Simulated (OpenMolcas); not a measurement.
# WF6 (tungsten hexafluoride): RI-MP2/ANO-RCC-VDZP (sfX2C, RICD fitting)

Aim: the energy change on altering one bond length of WF6 (tungsten hexafluoride) at RI-MP2/ANO-RCC-VDZP (sfX2C, RICD fitting), from 2 runs. 

Program for the calculation: OpenMolcas 26.06.

**Experimental background.**

The standard enthalpy of formation of gaseous $\mathrm{WF_6}$ from the elements is compiled as $-1721.7\ \mathrm{kJ\,mol^{-1}}$ [4]. A second reference work gives $-1721\ \mathrm{kJ\,mol^{-1}}$ [3], without stating the physical state; the two figures may share one origin, so their closeness is not independent confirmation.

Photoelectron spectroscopy of the gas resolves six bands, all assigned to ionisation from fluorine 2p orbitals. Four of $\pi$ type lie at $15.35$, $16.07$, $16.83$ and $17.22\ \mathrm{eV}$, and two of $\sigma$ type at $18.45$ and $19.36\ \mathrm{eV}$ [1]. The first of these is the one to set beside a calculated lowest vertical ionisation energy; the others correspond to excited states of the cation. The $\pi$ bands span $1.87\ \mathrm{eV}$, and a gap of $1.23\ \mathrm{eV}$ separates them from the first $\sigma$ band.

The electronic absorption spectrum of the gas also shows six bands, assigned to charge transfer from fluorine 2p orbitals into the empty $t_{2g}\,\pi^*$ level. Those starting from $\pi$ orbitals have maxima at $7.23$, $8.05$, $8.60$ and $8.94\ \mathrm{eV}$, and those starting from $\sigma$ orbitals at $10.03$ and $11.05\ \mathrm{eV}$ [1]. These are excitation energies of the neutral molecule. The attraction between the promoted electron and the hole left on fluorine places each of them several electronvolts below the difference between the ionisation energy of the orbital it starts from and the electron affinity, so they call for an excited-state calculation, not a subtraction of those two quantities. As compiled values, both sets of bands are better suited to testing the order and spacing of levels than to testing agreement at the level of hundredths of an electronvolt.

The electron affinity is the least certain quantity here. One compiled value is $3.51 \pm 0.1\ \mathrm{eV}$, the first of several that the reference work lists [2]. Determinations for this molecule are known to disagree by more than $1\ \mathrm{eV}$, far beyond the quoted uncertainty, so this figure is a doubtful benchmark for a calculated electron affinity.

Sources

[1] a printed reference work, on electronic spectra of transition-metal halide and oxide molecules
[2] a printed reference work, on electron affinities of high-valent halides and oxides
[3] a printed reference work, on high-valent metal fluorides as organic fluorinating agents
[4] a printed reference work, on thermochemistry of gases and solids in plasma processing

This is context; the session makes no direct comparison.

### 1 The structure to begin with

WF6: 7 atoms, total charge 0, spin state singlet. As SMILES, `[F][W]([F])([F])([F])([F])[F]`. The shape comes from GFN2-xTB, which is rough for such elements, and wasn't checked as a minimum.

Bond lengths: F1–W2 1.837 Å, W2–F3 1.837 Å, W2–F4 1.838 Å, W2–F5 1.837 Å, W2–F6 1.837 Å, W2–F7 1.837 Å. Some angles: F1–W2–F3 90.1°, F1–W2–F4 89.9°, F1–W2–F5 90.0°, F1–W2–F6 89.9°, F1–W2–F7 179.8°, F3–W2–F4 89.9°, F3–W2–F5 179.8°, F3–W2–F6 89.9°, F3–W2–F7 90.0°, F4–W2–F5 90.1°.

### 2 Energy and gradient at RI-MP2/ANO-RCC-VDZP (sfX2C, RICD fitting)

The input, coord.xyz:

```xyz
7

F     -1.054020    -0.121820    -1.499900
W      0.000220     0.000000    -0.000110
F     -1.442340    -0.428130     1.054280
F      0.415260    -1.783830    -0.150170
F      1.446030     0.427120    -1.050300
F     -0.422570     1.781760     0.148830
F      1.057420     0.124880     1.497360
```

The input, job.inp:

```
* F6W RI-MP2
>>> EXPORT MOLCAS_PRINT=2

&GATEWAY
 Coord=coord.xyz
 Basis=ANO-RCC-VDZP
 Group=NoSym
 RICD
 RX2C

&SEWARD
 Expert

&SCF
 PrOrbitals=0

&MBPT2
 Frozen=36
 Grdt

&ALASKA
```

Command:

```console
export MOLCAS_MEM=1860
pymolcas job.inp > job.log
```

Log:

```text
--- Start Module: gateway ---
[...]
--- Stop Module: gateway /rc=_RC_ALL_IS_WELL_ ---
[...]
 ###    WARNING:  EXPERT option is ON!                                       ###
 ###############################################################################
               SEWARD will generate:
[...]
      Basis functions          152
[...]
       Convergence after  12 Iterations
[...]
::    Total SCF energy                             -16737.5151445778
[...]
      Total spin, S                                     0.0000000000
[...]
      Total electronic charge=  128.000000
      Total            charge=   -0.000000
[...]
--- Start Module: mbpt2 ---
[...]
WARNING!
Default frozen orbitals as non valence orbitals is overwritten by user input.
Default values:  36
[...]
       Reference weight ( Cref**2 )         =        0.70368
::    Total MBPT2 energy                           -16739.1067223935
[...]
      Dipole Moment (debye):
      Origin of the operator (angstrom)=    0.0001   -0.0000   -0.0001
                   X=  2.5042E-03               Y=  1.9135E-03               Z= -1.4634E-03           Total=  3.4748E-03
      Quadrupole Moment (debye*angstrom):
[...]
--- Stop Module: mbpt2 /rc=_RC_ALL_IS_WELL_ ---
[...]
--- Start Module: alaska ---
[...]
 *              Molecular gradients               *
 **************************************************
  Irreducible representation: a
 ------------------------------------------------------------------------------------------
                              X                       Y                       Z
 ------------------------------------------------------------------------------------------
  F1                5.55342668662462E-03    6.16796092164584E-04    7.84637248698061E-03
  W2                5.01206034081852E-05    1.71391212528758E-04   -4.66909455430486E-05
  F3                7.53968396598736E-03    2.23064837764753E-03   -5.45484945719465E-03
  F4               -2.27708640028901E-03    9.13626211251994E-03    7.10372285684713E-04
  F5               -7.50320034019580E-03   -2.23498744061956E-03    5.54039251932892E-03
  F6                2.15375763207604E-03   -9.37284867420374E-03   -7.35459198937249E-04
  F7               -5.51670214675681E-03   -5.47261680858391E-04   -7.86013768956195E-03
 ------------------------------------------------------------------------------------------
--- Stop Module: alaska /rc=_RC_ALL_IS_WELL_ ---
[...]
```

It took 3.8 min on 1 thread of Arm Neoverse V1, shared host; peak memory 0.6 GiB.

### 3 The distorted shape, same level

The input, coord.xyz:

```xyz
7

F     -1.159721    -0.134306    -1.649620
W     -0.105481    -0.012486    -0.149830
F     -1.548041    -0.440616     0.904560
F      0.309559    -1.796316    -0.299890
F      1.340329     0.414634    -1.200020
F     -0.528271     1.769274    -0.000890
F      1.057420     0.124880     1.497360
```

The input, job.input:

```
* F6W RI-MP2
&GATEWAY
COORD = coord.xyz
BASIS = ANO-RCC-VDZP
GROUP = NoSym
RICD
RX2C
&SEWARD
EXPERT
&SCF
PRORBITALS = 0
&MBPT2
FROZEN = 36
GRDT
&ALASKA
```

Command:

```console
export MOLCAS_MEM=1860
pymolcas job.input > job.log
```

Log:

```text
--- Start Module: gateway ---
[...]
--- Stop Module: gateway /rc=_RC_ALL_IS_WELL_ ---
[...]
 ###    WARNING:  EXPERT option is ON!                                       ###
 ###############################################################################
               SEWARD will generate:
[...]
      Basis functions          152
[...]
       Convergence after  14 Iterations
[...]
::    Total SCF energy                             -16737.4964426725
[...]
      Total spin, S                                     0.0000000000
[...]
      Total electronic charge=  128.000000
      Total            charge=   -0.000000
[...]
--- Start Module: mbpt2 ---
[...]
WARNING!
Default frozen orbitals as non valence orbitals is overwritten by user input.
Default values:  36
[...]
       Reference weight ( Cref**2 )         =        0.69860
::    Total MBPT2 energy                           -16739.0953181133
[...]
      Dipole Moment (debye):
      Origin of the operator (angstrom)=   -0.0988   -0.0117   -0.1402
                   X= -7.2180E-01               Y= -8.3071E-02               Z= -1.0277E+00           Total=  1.2586E+00
      Quadrupole Moment (debye*angstrom):
[...]
--- Stop Module: mbpt2 /rc=_RC_ALL_IS_WELL_ ---
[...]
--- Start Module: alaska ---
[...]
 *              Molecular gradients               *
 **************************************************
  Irreducible representation: a
 ------------------------------------------------------------------------------------------
                              X                       Y                       Z
 ------------------------------------------------------------------------------------------
  F1                2.52855755939407E-03    2.78670894063637E-04    3.52282362340617E-03
  W2               -3.51603586545490E-02   -4.00992172606085E-03   -4.98695578774635E-02
  F3                3.33624388002818E-03    1.14366566795887E-03   -4.41432489367344E-03
  F4               -2.23677056243510E-03    4.94853390360106E-03   -9.18673325918995E-04
  F5               -5.17512332074688E-03   -1.37058222592223E-03    1.79211173104932E-03
  F6                2.50344774388012E-04   -5.37548510273211E-03   -1.70738717953878E-03
  F7                3.64571063243631E-02    4.38511858823754E-03    5.15950079222307E-02
 ------------------------------------------------------------------------------------------
--- Stop Module: alaska /rc=_RC_ALL_IS_WELL_ ---
[...]
```

It took 3.8 min on 1 thread of Arm Neoverse V1, shared host; peak memory 0.6 GiB.

### 4 Results

Level: RI-MP2/ANO-RCC-VDZP (sfX2C, RICD fitting), 36 core orbitals frozen.

| quantity | value |
| --- | --- |
| first shape: total energy | -16739.10672 Eh |
| first shape: dipole moment (mean-field density) | 0.00 D |
| first shape: HOMO energy (Hartree–Fock orbitals) | -19.00 eV |
| first shape: LUMO energy (Hartree–Fock orbitals) | -2.90 eV |
| first shape: HOMO–LUMO gap (Hartree–Fock orbitals) | 16.10 eV |
| first shape: correlation energy (36 core orbitals frozen) | -1591.6 mEh |
| first shape: largest force on an atom | 0.496 eV/Å |
| distorted shape: total energy | -16739.09532 Eh |
| distorted shape: dipole moment (mean-field density) | 1.33 D |
| distorted shape: HOMO energy (Hartree–Fock orbitals) | -18.16 eV |
| distorted shape: LUMO energy (Hartree–Fock orbitals) | -3.43 eV |
| distorted shape: HOMO–LUMO gap (Hartree–Fock orbitals) | 14.73 eV |
| distorted shape: correlation energy (36 core orbitals frozen) | -1598.9 mEh |
| distorted shape: largest force on an atom | 3.256 eV/Å |
| energy change with the W2–F7 bond stretched from 1.837 to 2.021 Å | 0.310 eV |

What this shows: With the W2–F7 bond stretched from 1.837 to 2.021 Å the energy rises by 0.31 eV (29.9 kJ/mol). The first shape isn't relaxed at this level, so the change isn't measured from a minimum. The largest force (first shape) is 0.50 eV/Å: the shape isn't a stationary point for this species at this level.
